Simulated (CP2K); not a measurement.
# SiH4 (silane): PM3

What is the energy change on altering one bond length of SiH4 (silane) at PM3? 

The calculation is run with CP2K 2026.2.

3 further runs of the same task are left out: 2 that didn't finish, 1 set aside as unsound or not needed.

**What is known from experiment.**

All values here are for the gas-phase molecule and come from reference works, so they suit general comparison rather than fine tests. The Si–H bond length is given as 1.480 ± 0.005 Å [3], with 1.479 Å [1] and 1.481 Å [2] beside it.

The vibrational fundamentals include the symmetric stretch ν₁ (a₁) at 2187.0 cm⁻¹, the antisymmetric stretch ν₃ (t₂) at 2190.6 cm⁻¹ and the bend ν₄ (t₂) at 914.2 cm⁻¹ [7]. Anharmonicity puts the observed stretches roughly 80 cm⁻¹ below harmonic frequencies, far more than the gap between the two.

The standard enthalpy of formation of the gas is 34.3 kJ/mol [4]; another compilation gives 8.2 kcal/mol at 298.15 K [6], which is the same value within rounding. Relative to a static reaction energy from solid silicon and H₂, zero-point motion raises the enthalpy by about 20 kJ/mol, and thermal terms at room temperature lower it by about 10 kJ/mol.

The first ionisation energy is 11.00 ± 0.02 eV [10]. This corresponds to the adiabatic threshold; vertical ionisation lies more than 1 eV higher, because the cation distorts strongly from the tetrahedral shape.

For the Si 2p core level, Rydberg series limits in soft X-ray absorption lie at 107.2 eV (2p₃/₂) and 107.8 eV (2p₁/₂) [9]. The difference of 0.6 eV is the spin-orbit splitting. Photoelectron spectroscopy gives a Si 2p binding energy of 107.1 eV [12], slightly below both limits.

Gas-kinetic measurements give Arrhenius activation energies for hydrogen abstraction. For attack by CF₃ they are 4.9 kcal/mol with SiH₄ and 6.0 kcal/mol with SiD₄; for CH₃ they are 6.9 and 8.2 kcal/mol [8]. Deuteration thus raises the activation energy by 1.1 and 1.3 kcal/mol, in the direction expected from the lower zero-point energy of the Si–D bond. These are fitted rate parameters, not classical barrier heights.

The remaining values are less secure. The bend ν₂ (e) is listed at 974.6 cm⁻¹ [7], a little above the usual value of about 970 cm⁻¹. Stretching frequencies of 2180 cm⁻¹ (symmetric) and 2183 cm⁻¹ (antisymmetric) [1] are old and several cm⁻¹ too low. A formation enthalpy of 30.54 kJ/mol [5] is likewise an older figure, below the now usual 34 kJ/mol. The average dipole polarizability of 5.44 × 10⁻²⁴ cm³ [11] is unusually high, the usual value being about 4.8 × 10⁻²⁴ cm³.

Sources

[1] a printed reference work, on XH stretching frequencies of simple hydrides
[2] a printed reference work, on equilibrium geometries of small hydride molecules
[3] a printed reference work, on bond lengths and angles of inorganic molecules
[4] a printed reference work, on standard thermodynamic data of inorganic substances
[5] a printed reference work, on standard thermochemical data of inorganic and organic substances
[6] a printed reference work, on standard thermochemical properties of inorganic compounds
[7] a printed reference work, on vibrational frequencies of small polyatomic molecules
[8] a printed reference work, on gas-phase hydrogen abstraction by radicals from silanes
[9] a printed reference work, on synchrotron absorption and photoionization spectroscopy of molecules
[10] a printed reference work, on ionisation energies of gas-phase atoms and small molecules
[11] a printed reference work, on average electric dipole polarizabilities of molecules
[12] a printed reference work, on core-level binding energies from photoelectron spectroscopy

This is context; the session makes no direct comparison.

## (1) The structure to begin with

SiH4 has 5 atoms, charge 0, and is taken as a singlet. SMILES: `[SiH4]`. Geometry: relaxed at PBE0-D4/def2-TZVP.

Bond lengths: Si1–H2 1.485 Å, Si1–H3 1.485 Å, Si1–H4 1.485 Å, Si1–H5 1.485 Å. Angles: H2–Si1–H3 109.5°, H2–Si1–H4 109.5°, H2–Si1–H5 109.5°, H3–Si1–H4 109.5°, H3–Si1–H5 109.5°, H4–Si1–H5 109.5°.

## (2) The energy at PM3

Contents of qs.inp:

```
&GLOBAL
 PROJECT qs
 RUN_TYPE ENERGY
 PRINT_LEVEL MEDIUM
&END GLOBAL

&FORCE_EVAL
 METHOD Quickstep
 &DFT
  CHARGE 0
  MULTIPLICITY 1
  &QS
   METHOD PM3
   EPS_DEFAULT 1.0E-10
   &SE
    &COULOMB
     CUTOFF [angstrom] 50
     RC_RANGE [angstrom] 0
    &END COULOMB
    &EXCHANGE
     CUTOFF [angstrom] 50
     RC_RANGE [angstrom] 0
    &END EXCHANGE
   &END SE
  &END QS
  &POISSON
   PERIODIC NONE
   POISSON_SOLVER ANALYTIC
  &END POISSON
  &SCF
   SCF_GUESS ATOMIC
   EPS_SCF 1.0E-06
   MAX_SCF 150
   &DIAGONALIZATION
    ALGORITHM STANDARD
   &END DIAGONALIZATION
   &MIXING
    METHOD DIRECT_P_MIXING
    ALPHA 0.4
   &END MIXING
  &END SCF
  &PRINT
   &MOMENTS
    PERIODIC F
    REFERENCE COM
    MAX_MOMENT 1
   &END MOMENTS
   &MO ON
    ENERGIES T
    OCCUPATION_NUMBERS T
    NDIGITS 6
    &EACH
     QS_SCF 0
    &END EACH
    ADD_LAST NUMERIC
   &END MO
   &HIRSHFELD OFF
   &END HIRSHFELD
  &END PRINT
 &END DFT
 &SUBSYS
  &CELL
   ABC [angstrom] 10.3 10.1 10.2
   PERIODIC NONE
  &END CELL
  &COORD
   Si     5.331700     4.728250     5.295750
   H      6.299300     4.039850     6.186750
   H      4.000700     4.773150     5.951850
   H      5.226600     3.987950     4.013250
   H      5.800200     6.112050     5.031650
  &END COORD
 &END SUBSYS
&END FORCE_EVAL
```

Started as:

```bash
$ OMP_NUM_THREADS=1 cp2k.psmp qs.inp > qs.out
```

Output:

```text
CP2K| version string:                                       CP2K version 2026.2
[...]
 GLOBAL| Method name                                                        CP2K
[...]
 GLOBAL| Run type                                                         ENERGY
[...]
                             - Atoms:                                          5
[...]
                             - Spherical basis functions:                      8
[...]
 Number of electrons:                                                          8
[...]
     1 P_Mix/Diag. 0.40E+00    0.0     0.78892806        -3.3002970894 -3.30E+00
[...]
    12 DIIS/Diag.  0.30E-07    0.0     0.00000010        -4.8978728333 -2.51E-09
  *** SCF run converged in    12 steps ***
  Core-core repulsion energy [eV]:                            134.02631736356773
  Core Hamiltonian energy [eV]:                              -169.48422940142444
  Two-electron integral energy [eV]:                         -195.63997142006653
  Electronic energy [eV]:                                    -267.30421511145767
  Total energy [eV]:                                         -133.27789774788994
  Atomic reference energy [eV]:                               133.81915840639920
  Heat of formation [kcal/mol]:                                12.48176829400580
[...]
 SE_DIPOLE| Moment [Debye]         -0.00000491      -0.00002915       0.00023529
 SE_DIPOLE| Derivative [a.u.]       0.00000000       0.00000000       0.00000000
 ENERGY| Total FORCE_EVAL ( QS ) energy [hartree]             -4.897872833313402
[...]
```

Wall time 0.92 s (1 thread of Intel Xeon Platinum 8488C (Sapphire Rapids), shared host); peak memory 0.18 GiB.

## (3) The distorted shape, same level

Contents of job.inp:

```
&GLOBAL
    PROJECT_NAME job
    RUN_TYPE ENERGY
    PRINT_LEVEL MEDIUM
&END GLOBAL

&FORCE_EVAL
    METHOD QUICKSTEP
    &DFT
        &QS
            METHOD PM3
            EPS_DEFAULT 1.0E-10
            &SE
                &COULOMB
                    CUTOFF [angstrom] 50
                    RC_RANGE [angstrom] 0
                &END COULOMB
                &EXCHANGE
                    CUTOFF [angstrom] 50
                    RC_RANGE [angstrom] 0
                &END EXCHANGE
            &END SE
        &END QS
        # cluster boundary conditions
        &POISSON
            PERIODIC NONE
            POISSON_SOLVER ANALYTIC
        &END POISSON
        &SCF
            SCF_GUESS ATOMIC
            EPS_SCF 1.0E-06
            MAX_SCF 150
            &DIAGONALIZATION
                ALGORITHM STANDARD
            &END DIAGONALIZATION
            &MIXING
                METHOD DIRECT_P_MIXING
                ALPHA 0.4
            &END MIXING
        &END SCF
        # extra output
        &PRINT
            &MOMENTS
                PERIODIC F
                REFERENCE COM
                MAX_MOMENT 1
            &END MOMENTS
            &MO ON
                ENERGIES T
                OCCUPATION_NUMBERS T
                NDIGITS 6
                &EACH
                    QS_SCF 0
                &END EACH
                ADD_LAST NUMERIC
            &END MO
            &HIRSHFELD OFF
            &END HIRSHFELD
        &END PRINT
    &END DFT
    &SUBSYS
        &CELL
            ABC 10.3 11.2 10.2
            PERIODIC NONE
        &END CELL
        &COORD
            Si     5.331700     4.724750     5.295750
            H      6.299300     4.036350     6.186750
            H      4.000700     4.769650     5.951850
            H      5.226600     3.984450     4.013250
            H      6.174986     7.215550     4.820378
        &END COORD
    &END SUBSYS
&END FORCE_EVAL
```

Started as:

```bash
$ OMP_NUM_THREADS=1 cp2k.psmp job.inp > job.out
```

Output:

```text
CP2K| version string:                                       CP2K version 2026.2
[...]
 GLOBAL| Method name                                                        CP2K
[...]
 GLOBAL| Run type                                                         ENERGY
[...]
                             - Atoms:                                          5
[...]
                             - Spherical basis functions:                      8
[...]
 Number of electrons:                                                          8
[...]
     1 P_Mix/Diag. 0.40E+00    0.0     0.77376047        -3.3516887159 -3.35E+00
[...]
    13 DIIS/Diag.  0.20E-06    0.0     0.00000055        -4.7563683396 -2.82E-12
  *** SCF run converged in    13 steps ***
  Core-core repulsion energy [eV]:                            121.84292128977683
  Core Hamiltonian energy [eV]:                              -165.93717142857844
  Two-electron integral energy [eV]:                         -170.66622902619196
  Electronic energy [eV]:                                    -251.27028594167442
  Total energy [eV]:                                         -129.42736465189762
  Atomic reference energy [eV]:                               133.81915840639920
  Heat of formation [kcal/mol]:                               101.27717796769109
[...]
 SE_DIPOLE| Moment [Debye]          0.16884702       0.49872478      -0.09494989
 SE_DIPOLE| Derivative [a.u.]       0.00000000       0.00000000       0.00000000
 ENERGY| Total FORCE_EVAL ( QS ) energy [hartree]             -4.756368339595248
[...]
```

Run time: 1 s. Hardware: 1 thread of Intel Xeon Platinum 8488C (Sapphire Rapids), shared host; peak memory 0.18 GiB.

## (4) Outcome

Level: PM3.

| quantity | value |
| --- | --- |
| first shape: total energy | -4.89787 Eh |
| first shape: dipole moment | 0.00 D |
| first shape: HOMO energy | -11.79 eV |
| first shape: heat of formation | 12.5 kcal/mol |
| distorted shape: total energy | -4.75637 Eh |
| distorted shape: dipole moment | 0.54 D |
| distorted shape: HOMO energy | -9.13 eV |
| distorted shape: heat of formation | 101.3 kcal/mol |
| energy change with the Si1–H5 bond stretched from 1.485 to 2.672 Å | 3.851 eV |

One bond (distorted shape) is far stretched, which a spin-restricted single reference describes badly. With the Si1–H5 bond stretched from 1.485 to 2.672 Å the energy rises by 3.85 eV (89 kcal/mol). The first shape isn't relaxed at this level, so the change isn't measured from a minimum. A restricted reference can't describe the breaking bond well at this length.
